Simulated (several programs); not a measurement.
**What each method gives for Cu2ZnSnS4 (kesterite)**

Measured values to be reproduced:
- volume: 19.99 Å³ an atom (from the lattice constants; tetragonal a; 300 K; a printed reference work on crystal structure of copper-based quaternary chalcogenide semiconductors)

Cu2ZnSnS4 in the kesterite structure, relaxed with r2SCAN in the unnamed code, was computed with several methods. The symmetry is I-4 (No. 82, tetragonal); a = 5.414 Å, c = 10.823 Å in the conventional setting, 19.83 Å³ an atom. Cu is surrounded by 4 S at 2.30 Å; Zn is surrounded by 4 S at 2.34 Å; Sn is surrounded by 4 S at 2.44 Å; S is surrounded by 2 Cu at 2.30 Å and 1 Zn at 2.34 Å and 1 Sn at 2.44 Å. Computed, not measured; no magnetism was allowed, and whether the structure is a known phase isn't checked.

```
Cu Zn Sn S
1.0
    -2.70698    2.70698    5.41129
     2.70698   -2.70698    5.41129
     2.70698    2.70698   -5.41129
Cu Zn Sn S
2 1 1 4
Direct
  0.00000 0.00000 0.00000
  0.75000 0.25000 0.50000
  0.25000 0.75000 0.50000
  0.50000 0.50000 0.00000
  0.10658 0.62870 0.99354
  0.37130 0.36484 0.47788
  0.63516 0.11304 0.00646
  0.88696 0.89342 0.52212
```

Gaps and times are for a single point on this cell; volume and bulk modulus come from each method's own relaxation or energy curve at fixed shape, which is too stiff where a cell has free coordinates or axes. Times are rough, from shared hosts (Arm Neoverse V1; Arm Neoverse V2), and each method has its own mesh and cell size. A double dagger marks a value from a curve with shape and coordinates held. PM7 (MOPAC), GFN1-xTB (tblite), GFN2-xTB (tblite) treat a cluster of cells at its zone centre, which samples few k points: where these miss a band edge, the gap comes out too large for that reason alone. Gaps from k meshes are read at a limited set of points (mesh, symmetry points, PBE's band edges), so each method's own least gap may be somewhat smaller. xTB and the PM methods were fitted mostly to molecules, and can miss a solid's gap by electronvolts. Minimal bases can be far off for gaps. Times of the plane-wave ladder aren't listed, since it ran on unlike processors and cards. GLLB-SC's gap includes the derivative discontinuity. d marks a direct gap, i an indirect one (no mark: not told apart), a dash a value that wasn't computed or didn't pass its checks.

```
                              method              kind  gap (eV)  own volume (Å³/atom)  bulk modulus (GPa)  atoms computed  processor time
                              PBEsol         semilocal         –                 19.41                   –               8               –
                   GFN1-xTB (tblite)     tight binding         0                20.81‡                 74‡         cluster               –
                   GFN2-xTB (tblite)     tight binding         0                21.11‡                 52‡         cluster               –
light PBE (260 eV and a coarse mesh)  light plane-wave    0.28 d                     –                   –               8           9.9 s
                      PBE/SZV (CP2K)       small basis    0.06 d                21.04‡                 84‡               8               –
                                 PBE         semilocal    0.18 d                 20.44                 69‡               8               –
                                 LDA         semilocal    0.08 d                 18.81                   –               8               –
                              r2SCAN         semilocal    0.47 d                 19.83                 80‡               8               –
                         PM7 (MOPAC)    semi-empirical      4.75                     –                   –         cluster               –
                     PBE/DZVP (CP2K)       small basis    0.20 d                20.70‡                 66‡               8               –
                      GLLB-SC (GPAW)   model potential      1.20                     –                   –               8               –
                             PBE+SOC         semilocal    0.18 d                     –                   –               8               –
                                PBE0            hybrid    1.97 d                     –                   –               8               –
                               HSE06            hybrid    1.31 d                     –                   –               8               –
                        Hartree-Fock    exact exchange    8.29 d                     –                   –               8               –
```

Against HSE06 (1.31 eV) and with closed or daggered gaps left aside, the nearest gap at the points sampled is that of GLLB-SC (GPAW) (-0.11 eV) and the farthest that of Hartree-Fock (+6.98 eV). HSE06 is only a yardstick of convenience, and nearness to it can be luck.

Volumes against r2SCAN's: PBEsol -2.1 %, PBE +3.1 %, LDA -5.1 %.

Comparison with experiment:
- Volume, measured 19.99 Å³ an atom: PBEsol -2.9 %, PBE +2.3 %, LDA -5.9 %, r2SCAN -0.8 %.
The calculations are for a static lattice; samples hold vibrations, temperature and, in optical gaps, excitons. A measured value is shown where most reports agree with it, and only for the quantities listed.

Only the rows marked +SOC include spin-orbit coupling.
